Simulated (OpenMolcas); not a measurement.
# HS (SMILES [SH]), step by step

Aim: a series of 10 runs (ROHF/3-21G, CASSCF(7,5)/3-21G, CASPT2(7,5)/3-21G, CASPT2[IPEA 0](7,5)/3-21G, SC-NEVPT2(7,5)/3-21G, PC-NEVPT2(7,5)/3-21G, MC-PDFT[tPBE](7,5)/3-21G, MRCI(7,5)/3-21G, and more) of HS. 

The results are computed with OpenMolcas 26.06.

**Experimental background.**

HS is a diatomic radical with a single S–H σ bond and an unpaired electron in a π orbital that is essentially a sulfur 3p lone-pair orbital. All values here are taken from reference works.

The ground-state bond length is 1.341 Å [9], in line with the usual equilibrium distance. The harmonic frequency of the same state is 2697.0 cm⁻¹ [9]; this is an older value, and later measurements run from about the same figure to some 15 cm⁻¹ above it. The bond dissociation energy D₀ is given as 3.53 eV [8], which is low against the usual value of about 3.6 eV. As a D₀, it is smaller than the well depth of a calculated potential curve by the zero-point energy, about 0.17 eV.

The bond is only weakly polar, with a dipole moment of 0.758 D [7].

Removing an electron from the π shell takes 10.4219 ± 0.0004 eV [4]. Adding one fills that shell and gives closed-shell HS⁻; the electron affinity is listed as 2.319 ± 0.01 eV [5] and as 2.314 eV [6], a difference that lies within the uncertainty of the first.

For the gas-phase enthalpy of formation, the values are 143.0 ± 0.8 kJ/mol at 298 K [3], 138.5 ± 8 kJ/mol at 298 K [2] and 145 ± 20 kJ/mol [1]. They span 6.5 kJ/mol and agree within their uncertainties, the first being much the most tightly bounded.

Sources

[1] a printed reference work, on thermochemical and electrochemical data tables
[2] a printed reference work, on heats of formation of free radicals
[3] a printed reference work, on enthalpies of formation of free radicals
[4] a printed reference work, on ionisation energies of gas-phase atoms and small molecules
[5] a printed reference work, on electron affinities from negative-ion charge transfer reactions
[6] a printed reference work, on electron affinities and ionization of atoms and molecules
[7] a printed reference work, on electric dipole moments of small molecules
[8] a printed reference work, on spectroscopic constants of diatomic molecules
[9] a printed reference work, on ab initio calculations of small molecule properties

The runs below aren't set against these values.

### Step 1. The molecule

HS: 2 atoms, total charge 0, spin state doublet. SMILES: `[SH]`. Geometry: relaxed at GFN2-xTB.

Bond lengths: S1–H2 1.330 Å.

### Step 2. The energy at ROHF/3-21G (run 1)

Input file step1.input:

```
* HS Hartree-Fock
&GATEWAY
BASLIB = $CurrDir
COORD
2
bohr
S      1.07338334    -0.35086545     0.55197010
H     -1.07338334     0.35086545    -0.55197010
BASIS = 3-21G
GROUP = NoSym
&SEWARD
&SCF
UHF
SPIN = 2
PRORBITALS = 1 1
&RASSCF
FILEORB = $Project.UnaOrb
SPIN = 2
NACTEL = 1 0 0
INACTIVE = 8
RAS2 = 1
OUTORBITALS = Canonical
ORBLISTING = Nothing
```

The basis set 3-21G is read from a file made from the Basis Set Exchange's data (not shown).

Run with:

```bash
$ export MOLCAS_MEM=1860
$ pymolcas step1.input > step1.log
```

Output, shortened:

```text
--- Start Module: gateway ---
[...]
--- Stop Module: gateway /rc=_RC_ALL_IS_WELL_ ---
[...]
      Basis functions           15
[...]
--- Start Module: scf ---
[...]
       Convergence after  10 Iterations
[...]
::    Total SCF energy                               -396.1180991448
[...]
      Total spin, S                                     0.5013038125
[...]
--- Stop Module: scf /rc=_RC_ALL_IS_WELL_ ---
--- Start Module: rasscf ---
[...]
      Number of active orbitals                  1
[...]
      Spin quantum number                      0.5
[...]
      Active orbitals                            1
[...]
      Number of CSFs                             1
[...]
      Number of root(s) required                 1
[...]
      Convergence after  6 iterations
[...]
      printout of CI-coefficients larger than  0.05 for root  1
      energy=    -396.117389
      conf/sym  1     Coeff  Weight
             1  u   1.00000 1.00000
      Natural orbitals and occupation numbers for root  1
      sym 1:   1.000000
      ************************************************************************************************************************
      *                                                    Final results                                                     *
[...]
::    RASSCF root number  1 Total energy:   -396.11738858
[...]
      Total electronic charge=   17.000000
      Total            charge=   -0.000000
[...]
      Dipole Moment (debye):
      Origin of the operator (angstrom)=    0.5333   -0.1743    0.2742
                   X= -1.1441E+00               Y=  3.7399E-01               Z= -5.8835E-01           Total=  1.3398E+00
      Quadrupole Moment (debye*angstrom):
[...]
--- Stop Module: rasscf /rc=_RC_ALL_IS_WELL_ ---
[...]
```

It took 2.2 s on 1 thread of Arm Neoverse V1, shared host; peak memory 0.37 GiB.

### Step 3. The energy at CASSCF(7,5)/3-21G (run 2)

Input file step2.inp:

```
* HS CASSCF

&gateway
  baslib=$CurrDir
  coord
  2
  bohr
  S      1.07338334    -0.35086545     0.55197010
  H     -1.07338334     0.35086545    -0.55197010
  basis=3-21G
  group=NoSym

&seward

&rasscf
  fileorb=$CurrDir/step1.RasOrb
  spin=2
  nactel=7 0 0
  inactive=5
  ras2=5
  orblisting=Nothing
  orbappear=Compact
```

The basis set 3-21G is read from a file made from the Basis Set Exchange's data (not shown).

Run with:

```bash
$ export MOLCAS_MEM=1860
$ pymolcas step2.inp > step2.log
```

Output, shortened:

```text
--- Start Module: gateway ---
[...]
--- Stop Module: gateway /rc=_RC_ALL_IS_WELL_ ---
--- Start Module: seward ---
[...]
      Basis functions           15
--- Stop Module: seward /rc=_RC_ALL_IS_WELL_ ---
--- Start Module: rasscf ---
[...]
      Number of active orbitals                  5
[...]
      Spin quantum number                      0.5
[...]
      Active orbitals                            5
[...]
      Number of CSFs                            40
[...]
      Number of root(s) required                 1
[...]
      Convergence after 10 iterations
[...]
      printout of CI-coefficients larger than  0.05 for root  1
      energy=    -396.138104
      conf/sym  11111     Coeff  Weight
             1  222u0  -0.99187 0.98381
            22  202u2  -0.11859 0.01406
      Natural orbitals and occupation numbers for root  1
      sym 1:   1.998690   1.970870   1.999655   1.000000   0.030785
      ************************************************************************************************************************
      *                                                    Final results                                                     *
[...]
::    RASSCF root number  1 Total energy:   -396.13810401
[...]
      Total electronic charge=   17.000000
      Total            charge=   -0.000000
[...]
      Dipole Moment (debye):
      Origin of the operator (angstrom)=    0.5333   -0.1743    0.2742
                   X= -1.0762E+00               Y=  3.5179E-01               Z= -5.5342E-01           Total=  1.2603E+00
      Quadrupole Moment (debye*angstrom):
[...]
--- Stop Module: rasscf /rc=_RC_ALL_IS_WELL_ ---
[...]
```

Wall time 1.9 s (1 thread of Arm Neoverse V1, shared host); peak memory 0.37 GiB.

### Step 4. The energy at CASPT2(7,5)/3-21G (run 3)

Input file step3.inp:

```
&GATEWAY
 BASLIB=$CurrDir
 COORD
 2
 bohr
 S      1.07338334    -0.35086545     0.55197010
 H     -1.07338334     0.35086545    -0.55197010
 BASIS=3-21G
 GROUP=NoSym

&SEWARD

&RASSCF
 FILEORB=$CurrDir/step2.RasOrb
 SPIN=2
 NACTEL=7 0 0
 INACTIVE=5
 RAS2=5
 ORBLISTING=Nothing
 ORBAPPEAR=Compact

&CASPT2
 IPEA=0.25
 IMAGINARY=0.1
 FROZEN=5
```

The basis set 3-21G is read from a file made from the Basis Set Exchange's data (not shown).

Run with:

```bash
$ export MOLCAS_MEM=1860
$ pymolcas step3.inp > step3.log
```

Output, shortened:

```text
--- Start Module: gateway ---
[...]
--- Stop Module: gateway /rc=_RC_ALL_IS_WELL_ ---
[...]
      Basis functions           15
[...]
--- Start Module: rasscf ---
[...]
      Number of active orbitals                  5
[...]
      Spin quantum number                      0.5
[...]
      Active orbitals                            5
[...]
      Number of CSFs                            40
[...]
      Number of root(s) required                 1
[...]
      Convergence after  4 iterations
[...]
      printout of CI-coefficients larger than  0.05 for root  1
      energy=    -396.138104
      conf/sym  11111     Coeff  Weight
             1  222u0  -0.99187 0.98381
            22  202u2  -0.11859 0.01406
      Natural orbitals and occupation numbers for root  1
      sym 1:   1.998690   1.970870   1.999655   1.000000   0.030785
      ************************************************************************************************************************
      *                                                    Final results                                                     *
[...]
::    RASSCF root number  1 Total energy:   -396.13810401
[...]
      Total electronic charge=   17.000000
      Total            charge=   -0.000000
[...]
      Dipole Moment (debye):
      Origin of the operator (angstrom)=    0.5333   -0.1743    0.2742
                   X= -1.0762E+00               Y=  3.5179E-01               Z= -5.5343E-01           Total=  1.2603E+00
      Quadrupole Moment (debye*angstrom):
[...]
--- Stop Module: rasscf /rc=_RC_ALL_IS_WELL_ ---
--- Start Module: caspt2 ---
[...]
 ###    WARNING: User changed nr of frozen orbitals.                         ###
 ###############################################################################
[...]
      E2 (Variational):          -0.0264626008
      Total energy:            -396.1645666097
[...]
      Reference weight:           0.98917
[...]
::    CASPT2 Root  1     Total energy:   -396.16456661
[...]
--- Stop Module: caspt2 /rc=_RC_ALL_IS_WELL_ ---
[...]
```

Run time: 1.8 s. Hardware: 1 thread of Arm Neoverse V1, shared host; peak memory 0.37 GiB.

Runs 4 to 9 aren't shown in full; the table further down has their settings and results.

### Step 5. The excited states at CASPT2(7,5)/3-21G (run 10)

Input file step10.input:

```
&GATEWAY
BASLIB=$CurrDir
COORD
2
bohr
S      1.07338334    -0.35086545     0.55197010
H     -1.07338334     0.35086545    -0.55197010
BASIS=3-21G
GROUP=NoSym
&SEWARD
&RASSCF
FILEORB=$CurrDir/step2.RasOrb
SPIN=2
NACTEL=7 0 0
INACTIVE=5
RAS2=5
CIROOT=4 4 1
ORBLISTING=Nothing
ORBAPPEAR=Compact
&CASPT2
XMULTISTATE=all
IMAGINARY=0.2
FROZEN=5
&RASSI
NROFJOBIPHS=1 all
IPHNAMES
JOBMIX
EJOB
```

The basis set 3-21G is read from a file made from the Basis Set Exchange's data (not shown).

Run with:

```bash
$ export MOLCAS_MEM=1860
$ pymolcas step10.input > step10.log
```

Output, shortened:

```text
[...]
      Basis functions           15
[...]
      Number of active orbitals                  5
[...]
      Spin quantum number                      0.5
[...]
      Active orbitals                            5
[...]
      Number of CSFs                            40
[...]
      Number of root(s) required                 4
[...]
      Convergence after 10 iterations
[...]
      printout of CI-coefficients larger than  0.05 for root  1
      energy=    -396.132380
      conf/sym  11111     Coeff  Weight
             1  222u0  -0.99156 0.98320
            22  202u2  -0.10548 0.01113
[...]
      Natural orbitals and occupation numbers for root  1
      sym 1:   1.998377   1.973539   1.999394   1.000000   0.028690
      Natural orbitals and occupation numbers for root  2
      sym 1:   1.998377   1.973539   1.000000   1.999394   0.028690
      Natural orbitals and occupation numbers for root  3
      sym 1:   1.983746   0.999781   1.999054   1.999054   0.018366
      Natural orbitals and occupation numbers for root  4
      sym 1:   2.000000   2.000000   1.000000   1.000000   1.000000
      ************************************************************************************************************************
      *                                                    Final results                                                     *
[...]
::    RASSCF root number  1 Total energy:   -396.13238016
::    RASSCF root number  2 Total energy:   -396.13238015
[...]
      Dipole Moment (debye):
      Origin of the operator (angstrom)=    0.5333   -0.1743    0.2742
                   X=  5.9977E-01               Y= -1.9605E-01               Z=  3.0842E-01           Total=  7.0235E-01
      Quadrupole Moment (debye*angstrom):
[...]
::    RASSI State    1     Total energy:    -396.16452543919058
::    RASSI State    2     Total energy:    -396.16452543680782
::    RASSI State    3     Total energy:    -396.01015109208811
::    RASSI State    4     Total energy:    -395.88864061991649
[...]
  SPIN-FREE ENERGIES:
  (Shifted by EMIN (a.u.) =       -396.1645254392)
 SF State       Relative EMIN(au)   Rel lowest level(eV)    D:o, cm**(-1)
     1             0.0000000000        0.0000000000              0.0000
     2             0.0000000024        0.0000000648              0.0005
     3             0.1543743471        4.2007399855          33881.2529
     4             0.2758848193        7.5072083767          60549.7190
[...]
```

Run time: 2.7 s. Hardware: 1 thread of Arm Neoverse V1, shared host; peak memory 0.37 GiB.

The roots found:

```csv
excited state,energy (eV),strength
1,4.201,0.0169
2,7.507,0.0070
```

### Step 6. The series

```
run                      level  number of roots   active rule  energy (Eh)  dipole moment (D) of the reference  wall time
  1                 ROHF/3-21G                –             –  -396.117389                                1.34      2.2 s
  2          CASSCF(7,5)/3-21G                1  full valence  -396.138104                                1.26      1.9 s
  3          CASPT2(7,5)/3-21G                1  full valence  -396.164567                                1.26      1.8 s
  4  CASPT2[IPEA 0](7,5)/3-21G                1  full valence  -396.165235                                1.26      1.7 s
  5       SC-NEVPT2(7,5)/3-21G                1  full valence  -396.161610                                1.26      1.8 s
  6       PC-NEVPT2(7,5)/3-21G                1  full valence  -396.161875                                1.26      1.8 s
  7   MC-PDFT[tPBE](7,5)/3-21G                1  full valence  -396.571780                                1.26      1.9 s
  8            MRCI(7,5)/3-21G                1  full valence  -396.169914                                1.26      1.9 s
  9          MRACPF(7,5)/3-21G                1  full valence  -396.170284                                1.26      1.9 s
 10          CASPT2(7,5)/3-21G                4  full valence  -396.164525                                1.21      2.7 s
```

### Step 7. What came out

| quantity | value |
| --- | --- |
| run 10, CASPT2(7,5)/3-21G: total energy | -396.16453 Eh |
| run 10, CASPT2(7,5)/3-21G: dipole moment (CASSCF density) | 1.21 D |
| run 10, CASPT2(7,5)/3-21G: lowest excitation energy within this active space | 4.20 eV |

Below the ROHF energy at the same shape and in the same basis (3-21G): CASSCF(7,5) -20.7 mEh; CASPT2(7,5) -47.1 mEh; CASPT2[IPEA 0](7,5) -47.8 mEh; SC-NEVPT2(7,5) -44.2 mEh; PC-NEVPT2(7,5) -44.5 mEh; MRCI(7,5) -52.5 mEh. Active-space methods hold only the correlation inside their space unless a perturbation or CI step follows. All runs together took 20 s, the longest 2.7 s.
